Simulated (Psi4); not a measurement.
# wB97X-V/def2-TZVP run of GeH4 (germane)

What is the vertical singlet–triplet gap of GeH4 (germane) at wB97X-V/def2-TZVP? 

The calculation is run with Psi4 1.11.

3 further runs of the same task are left out: 2 that didn't finish, 1 set aside as unsound or not needed.

**What is known from experiment.**

All the values below are taken from reference works and serve as general checks on a calculation rather than fine tests.

The Ge-H bond length of the tetrahedral molecule is given as 1.5251 Å, from infrared and Raman spectroscopy [2], and as 1.527 Å [1]. The two differ by about 0.002 Å, so either can serve as the reference for a computed geometry.

The fundamentals from vibrational spectroscopy are ν1 (a1) at 2106 cm⁻¹, ν2 (e) at 930.9 cm⁻¹, ν3 (t2) at 2113.6 cm⁻¹ and ν4 (t2) at 819.3 cm⁻¹ [3]. The antisymmetric stretch is also listed at 2114 cm⁻¹ [1]. In these older values the two stretches lie about 8 cm⁻¹ apart; later high-resolution work puts them closer still, within roughly 1 cm⁻¹, so their order is a poor test of a harmonic calculation. Against a static calculation, zero-point motion lengthens the bond by roughly 0.01 Å, and anharmonicity lowers the stretching fundamentals by roughly 80 cm⁻¹ from their harmonic values.

Soft X-ray absorption shows Ge 3p excitation lines at 124.7 and 129.7 eV [4]. These compare with energies of core-excited states, not with ground-state orbital energies.

The ⁷³Ge NMR shift is −283.7 ppm relative to Me4Ge [5], probably measured in the liquid or in solution rather than in the gas, so it is only a rough guide for the free molecule; a computed counterpart needs the shielding of both molecules at the same level of theory.

Two energies call for caution. The proton affinity, for formation of GeH5⁺, is 166.2 kcal/mol from work of 1980 [6]; it is tied to the scale of its time, and the later scale is higher. The first ionisation potential is listed as 11.33 eV [6], an old onset value well above the adiabatic threshold of about 10.5 eV from later photoionisation work, and it is not a sound reference for an adiabatic calculation.

Sources

[1] a printed reference work, on XH stretching frequencies of simple hydrides
[2] a printed reference work, on gas-phase molecular structures, bond lengths and angles
[3] a printed reference work, on vibrational frequencies of small polyatomic molecules
[4] a printed reference work, on synchrotron absorption and photoionization spectroscopy of molecules
[5] a printed reference work, on NMR chemical shifts of germanium, tin and lead
[6] a printed reference work, on gas-phase ion energetics and ionization potentials

This is context; the session makes no direct comparison.

### 1 Starting point

GeH4: 5 atoms, total charge 0, spin state singlet. SMILES: `[GeH4]`. The coordinates come from a PBE0-D4/def2-TZVP relaxation.

Bond lengths: Ge1–H2 1.534 Å, Ge1–H3 1.534 Å, Ge1–H4 1.534 Å, Ge1–H5 1.534 Å. Angles: H2–Ge1–H3 109.5°, H2–Ge1–H4 109.5°, H2–Ge1–H5 109.5°, H3–Ge1–H4 109.5°, H3–Ge1–H5 109.5°, H4–Ge1–H5 109.5°.

### 2 The energy at wB97X-V/def2-TZVP

geh4_ase.py

```python
import numpy as np
from ase.calculators.psi4 import Psi4
from ase import Atoms

a = Atoms(['Ge', 'H', 'H', 'H', 'H'], positions=[
    [0.000100, 0.000100, 0.000000],
    [1.148100, -0.756300, 0.680600],
    [-1.238800, -0.030000, 0.904200],
    [-0.329200, -0.669100, -1.340600],
    [0.419800, 1.455400, -0.244100],
])
calc = Psi4(atoms=a, method='wb97x-v', basis='def2-TZVP', memory='1600MB', num_threads=1, charge=0, multiplicity=1, label='psi4-calc', reference='rks')
calc.psi4.set_options({'puream': True, 'e_convergence': 1e-09, 'd_convergence': 1e-08, 'scf_type': 'pk', 'dft_radial_points': 99, 'dft_spherical_points': 590})
a.calc = calc

print(f'energy: {a.get_potential_energy():.6f} eV')
```

The run is started by

```console
$ python geh4_ase.py
```

psi4-calc.dat:

```text
[...]
  Running in c1 symmetry.
[...]
  Nuclear repulsion =   45.420424199804401
[...]
  Multiplicity = 1
[...]
  Nalpha       = 18
  Nbeta        = 18
[...]
    Number of basis functions: 72
[...]
   @RKS iter   1: -2077.56026714787185   -1.76025e+00   4.28722e-02 DIIS/ADIIS
[...]
   @RKS iter  10: -2079.19651190851664    0.00000e+00   1.90814e-09 DIIS
[...]
    Orbital Energies [Eh]
    ---------------------
    Doubly Occupied:
       1A   -398.563243     2A    -49.813097     3A    -44.324455
       4A    -44.324455     5A    -44.324455     6A     -6.318689
       7A     -4.490757     8A     -4.490757     9A     -4.490756
      10A     -1.319080    11A     -1.319080    12A     -1.319078
      13A     -1.316267    14A     -1.316266    15A     -0.687004
      16A     -0.445438    17A     -0.445412    18A     -0.445400
[...]
  @RKS Final Energy: -2079.19651190851664
   => Energetics <=
    Nuclear Repulsion Energy =             45.4204241998044012
    One-Electron Energy =               -2987.3259424277284779
    Two-Electron Energy =                 925.0028301763078389
    DFT Exchange-Correlation Energy =     -62.4442492195440977
    Empirical Dispersion Energy =           0.0000000000000000
    VV10 Nonlocal Energy =                  0.1504253626435003
    Total Energy =                      -2079.1965119085166407
[...]
 Multipole Moments:
 ------------------------------------------------------------------------------------
     Multipole            Electronic (a.u.)      Nuclear  (a.u.)        Total (a.u.)
 ------------------------------------------------------------------------------------
 L = 1.  Multiply by 2.5417464519 to convert [e a0] to [Debye]
 Dipole X            :          0.0006929           -0.0005051            0.0001878
 Dipole Y            :          0.0005313           -0.0004041            0.0001272
 Dipole Z            :         -0.0001231            0.0001010           -0.0000221
 Magnitude           :                                                    0.0002279
[...]
```

On the terminal:

```text
energy: -56577.818906 eV
```

It took 62 s on 1 thread of AMD EPYC 7R43 (Zen 3), shared host; peak memory 0.89 GiB.

### 3 The triplet

geh4.in

```
memory 1600 mb

molecule molecule1 {
  0 3
  Ge     0.000100     0.000100     0.000000
  H      1.148100    -0.756300     0.680600
  H     -1.238800    -0.030000     0.904200
  H     -0.329200    -0.669100    -1.340600
  H      0.419800     1.455400    -0.244100
  symmetry c1
}

set globals {
  reference uks
  puream true
  e_convergence 1e-09
  d_convergence 1e-08
  scf_type pk
  dft_radial_points 99
  dft_spherical_points 590
  maxiter 100
}

E, wfn = energy('wb97x-v/def2-TZVP', return_wfn=True)
```

The run is started by

```console
$ psi4 -n 1 geh4.in geh4.out
```

geh4.out:

```text
[...]
  Running in c1 symmetry.
[...]
  Nuclear repulsion =   45.420424199804401
[...]
  Multiplicity = 3
[...]
  Nalpha       = 19
  Nbeta        = 17
[...]
    Number of basis functions: 72
[...]
   @UKS iter   1: -2077.31181529569949   -1.51180e+00   4.23052e-02 ADIIS/DIIS
[...]
   @UKS iter  26: -2078.87859570072987   -9.09495e-12   3.98838e-09 DIIS
[...]
   @S^2 Observed:                2.002003164E+00
[...]
    Orbital Energies [Eh]
    ---------------------
    Alpha Occupied:
       1A   -398.589108     2A    -49.840404     3A    -44.354474
       4A    -44.350320     5A    -44.350319     6A     -6.346659
       7A     -4.526427     8A     -4.514530     9A     -4.514529
      10A     -1.355630    11A     -1.348764    12A     -1.348761
      13A     -1.340260    14A     -1.340257    15A     -0.748430
      16A     -0.556625    17A     -0.470840    18A     -0.470825
      19A     -0.136705
    Alpha Virtual:
      20A      0.101225    21A      0.101244    22A      0.102060
      23A      0.225595    24A      0.231175    25A      0.231179
[...]
  @UKS Final Energy: -2078.87859570072987
   => Energetics <=
    Nuclear Repulsion Energy =             45.4204241998044012
    One-Electron Energy =               -2986.0405894883224391
    Two-Electron Energy =                 924.0046084342752692
    DFT Exchange-Correlation Energy =     -62.4131416856758818
    Empirical Dispersion Energy =           0.0000000000000000
    VV10 Nonlocal Energy =                  0.1501028391886424
    Total Energy =                      -2078.8785957007298748
[...]
 Multipole Moments:
 ------------------------------------------------------------------------------------
     Multipole            Electronic (a.u.)      Nuclear  (a.u.)        Total (a.u.)
 ------------------------------------------------------------------------------------
 L = 1.  Multiply by 2.5417464519 to convert [e a0] to [Debye]
 Dipole X            :         -0.1922777           -0.0005051           -0.1927828
 Dipole Y            :         -0.0045880           -0.0004041           -0.0049921
 Dipole Z            :          0.1406208            0.0001010            0.1407218
 Magnitude           :                                                    0.2387316
[...]
```

It took 2.8 min on 1 thread of AMD EPYC 7R43 (Zen 3), shared host; peak memory 0.86 GiB.

### 4 Summary of results

Level: wB97X-V/def2-TZVP.

| quantity | value |
| --- | --- |
| singlet: total energy | -2079.19651 Eh |
| singlet: dipole moment | 0.00 D |
| singlet: HOMO energy | -12.12 eV |
| singlet: LUMO energy | 3.09 eV |
| singlet: HOMO–LUMO gap | 15.21 eV |
| triplet: total energy | -2078.87860 Eh |
| triplet: dipole moment | 0.61 D |
| triplet: HOMO energy (highest over α and β) | -3.72 eV |
| triplet: ⟨S²⟩ | 2.002 |
| vertical energy of the triplet above the singlet | 8.651 eV |

**Reading.** At this shape the triplet lies 8.65 eV (199 kcal/mol) above the singlet.
